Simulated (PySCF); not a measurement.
# GeO (SMILES [O]=[Ge]): CCSDT/STO-3G

Aim: the vertical ionisation energy of GeO at CCSDT/STO-3G, from 2 runs. 

The results are computed with PySCF 2.14.0.

14 further runs of the same task are left out: 6 that didn't finish, 8 set aside as unsound or not needed.

**What is known from experiment.**

Germanium monoxide is a closed-shell diatomic with ten valence electrons, isovalent with CO and SiO, and it has a short, strong and polar multiple bond.

The equilibrium Ge–O distance in the X ¹Σ⁺ ground state, compiled from spectroscopy, is 1.625 Å [2]. Two other reference works give 1.651 Å [3] and 1.650 Å [4] for the gaseous molecule. These are old values, too long by about 0.03 Å, and the shorter distance is the one to set beside a computed equilibrium geometry.

The harmonic wavenumber ωₑ of the ground state is 986.49 cm⁻¹, also a compiled spectroscopic value [2]. The observed stretching fundamental of ⁷⁴Ge¹⁶O in an inert gas matrix is 973 cm⁻¹ [5]. The two are different quantities: anharmonicity lowers the fundamental by roughly 9 cm⁻¹, and the matrix can shift it further. A harmonic calculation therefore belongs beside ωₑ.

For the strength of the bond, reference works give 669 kJ/mol [6] and, in an older compilation, a dissociation energy of 6.89 eV [7]; on a common scale they differ by about 4 kJ/mol. Both are somewhat higher than the later accepted value of roughly 660 kJ/mol. The polarity of the bond appears in a total dipole moment of 3.282 D for the gaseous molecule [1].

The compiled standard entropy of the gas, 219.91 J/(mol K) [8], is an old value, lower than later tables by about 4 J/(mol K).

Sources

[1] a printed reference work, on electric dipole moments of small molecules
[2] a printed reference work, on spectroscopic constants of ground-state diatomic molecules
[3] a printed reference work, on bond energies and lengths of gaseous monoxides
[4] a printed reference work, on bond properties of heteronuclear diatomic molecules
[5] a printed reference work, on vibrational frequencies of diatomic molecules and radicals
[6] a printed reference work, on melting points, boiling points and bond dissociation energies
[7] a printed reference work, on electron affinities and diatomic molecule dissociation energies
[8] a printed reference work, on germanium electrode potentials and thermodynamic data

This is context; the session makes no direct comparison.

### Step 1. Starting point

The species is GeO (2 atoms), meant as a singlet with charge 0. SMILES: `[O]=[Ge]`. The shape is that of a PBE0-D4/def2-TZVP optimisation.

Bond lengths: O1–Ge2 1.623 Å.

### Step 2. A single-point energy at CCSDT/STO-3G

Input file geometry.xyz:

```xyz
2
GeO
O      0.000000     0.000000    -0.023040
Ge     0.000000     0.000000     1.599530
```

Input file job.py:

```python
from pyscf import gto, cc

system = gto.M(
    atom='geometry.xyz',
    verbose=3,
    basis='sto-3g',
    max_memory=1860,
    charge=0,
)

mf = system.RHF()
mf.conv_tol = 1e-10
mf.kernel()
if not mf.converged:
    mf = mf.newton().run(mf.mo_coeff, mf.mo_occ)

mycc = cc.CCSDT(mf, frozen=10)
mycc.kernel()
etot = mycc.e_tot
print(f'total energy: {etot:.8f} hartree')
```

Command:

```
$ OMP_NUM_THREADS=1 python job.py
```

The log of the run:

```text
converged SCF energy = -2125.54708951002
_make_eris_incore_RCCSDT

WARN: A large `blksize` is being used, which may cause large memory consumption
      for storing contraction intermediates. If memory is sufficient, consider using
      `pyscf.cc.rccsdt_highm.RCCSDT` instead.

RCCSDT converged
E(RCCSDT) = -2125.708491737511   E_corr = -0.1614022274860951
E_corr(same-spin) = -0.0334905732669789
E_corr(oppo-spin) = -0.127911654219116
total energy: -2125.70849174 hartree
```

Wall time 1.8 s (1 thread of Arm Neoverse V1, shared host); peak memory 0.12 GiB.

### Step 3. The doublet cation

geometry.xyz is that of step 2.

Input file calc.py:

```python
from pyscf import gto, scf, cc

mol = gto.M(
    atom='geometry.xyz',
    basis='sto-3g',
    charge=1,
    max_memory=1860,
    spin=1,
    verbose=3,
)

hf = scf.UHF(mol)
hf.conv_tol = 1e-10
hf.kernel()
if not hf.converged:
    hf = hf.newton().run(hf.mo_coeff, hf.mo_occ)

mycc = cc.CCSDT(hf, frozen=10)
mycc.kernel()
e_final = mycc.e_tot
print('Final energy', e_final)
```

Command:

```
$ OMP_NUM_THREADS=1 python calc.py
```

The log of the run:

```text
converged SCF energy = -2125.3198807807  <S^2> = 0.81324546  2S+1 = 2.0622759
_make_eris_incore_UCCSDT

WARN: A large `blksize_v_aaa` is being used, which may cause large memory consumption
      for storing contraction intermediates. If memory is sufficient, consider using
      `pyscf.cc.uccsdt_highm.UCCSDT` instead.

WARN: A large `blksize_v_aab` is being used, which may cause large memory consumption
      for storing contraction intermediates. If memory is sufficient, consider using
      `pyscf.cc.uccsdt_highm.UCCSDT` instead.

UCCSDT converged
E(UCCSDT) = -2125.452304871913   E_corr = -0.1324240912177683
E_corr(same-spin) = -0.0291678514626685
E_corr(oppo-spin) = -0.1032562397551
Final energy -2125.452304871913
```

Run time: 3.9 s. Hardware: 1 thread of Arm Neoverse V1, shared host; peak memory 0.11 GiB.

### Step 4. Results

At CCSDT/STO-3G, 10 core orbitals frozen:

| quantity | value |
| --- | --- |
| singlet GeO: total energy | -2125.70849 Eh |
| singlet GeO: dipole moment (Hartree–Fock density) | 1.54 D |
| singlet GeO: HOMO energy (Hartree–Fock orbitals) | -7.64 eV |
| singlet GeO: LUMO energy (Hartree–Fock orbitals) | 6.31 eV |
| singlet GeO: HOMO–LUMO gap (Hartree–Fock orbitals) | 13.95 eV |
| singlet GeO: correlation energy (10 core orbitals frozen) | -161.4 mEh |
| singlet GeO: T1 diagnostic | 0.025 |
| doublet cation: total energy | -2125.45230 Eh |
| doublet cation: HOMO energy (Hartree–Fock orbitals) (highest over α and β) | -18.13 eV |
| doublet cation: LUMO energy (Hartree–Fock orbitals) (lowest over α and β) | -4.49 eV |
| doublet cation: correlation energy (10 core orbitals frozen) | -132.4 mEh |
| doublet cation: ⟨S²⟩ of the reference determinant | 0.813 |
| doublet cation: T1 diagnostic | 0.076 |
| vertical ionisation energy (to the doublet cation) | 6.971 eV |

What this shows: Removing an electron at fixed nuclei costs 6.97 eV (161 kcal/mol). In a minimal basis such a difference can be off by several eV, whatever the method. The T1 diagnostic (singlet GeO) of 0.025 is above the customary mark for such species, so a single reference may not serve. The T1 diagnostic (doublet cation) of 0.076 is above the customary mark for such species, so a single reference may not serve.
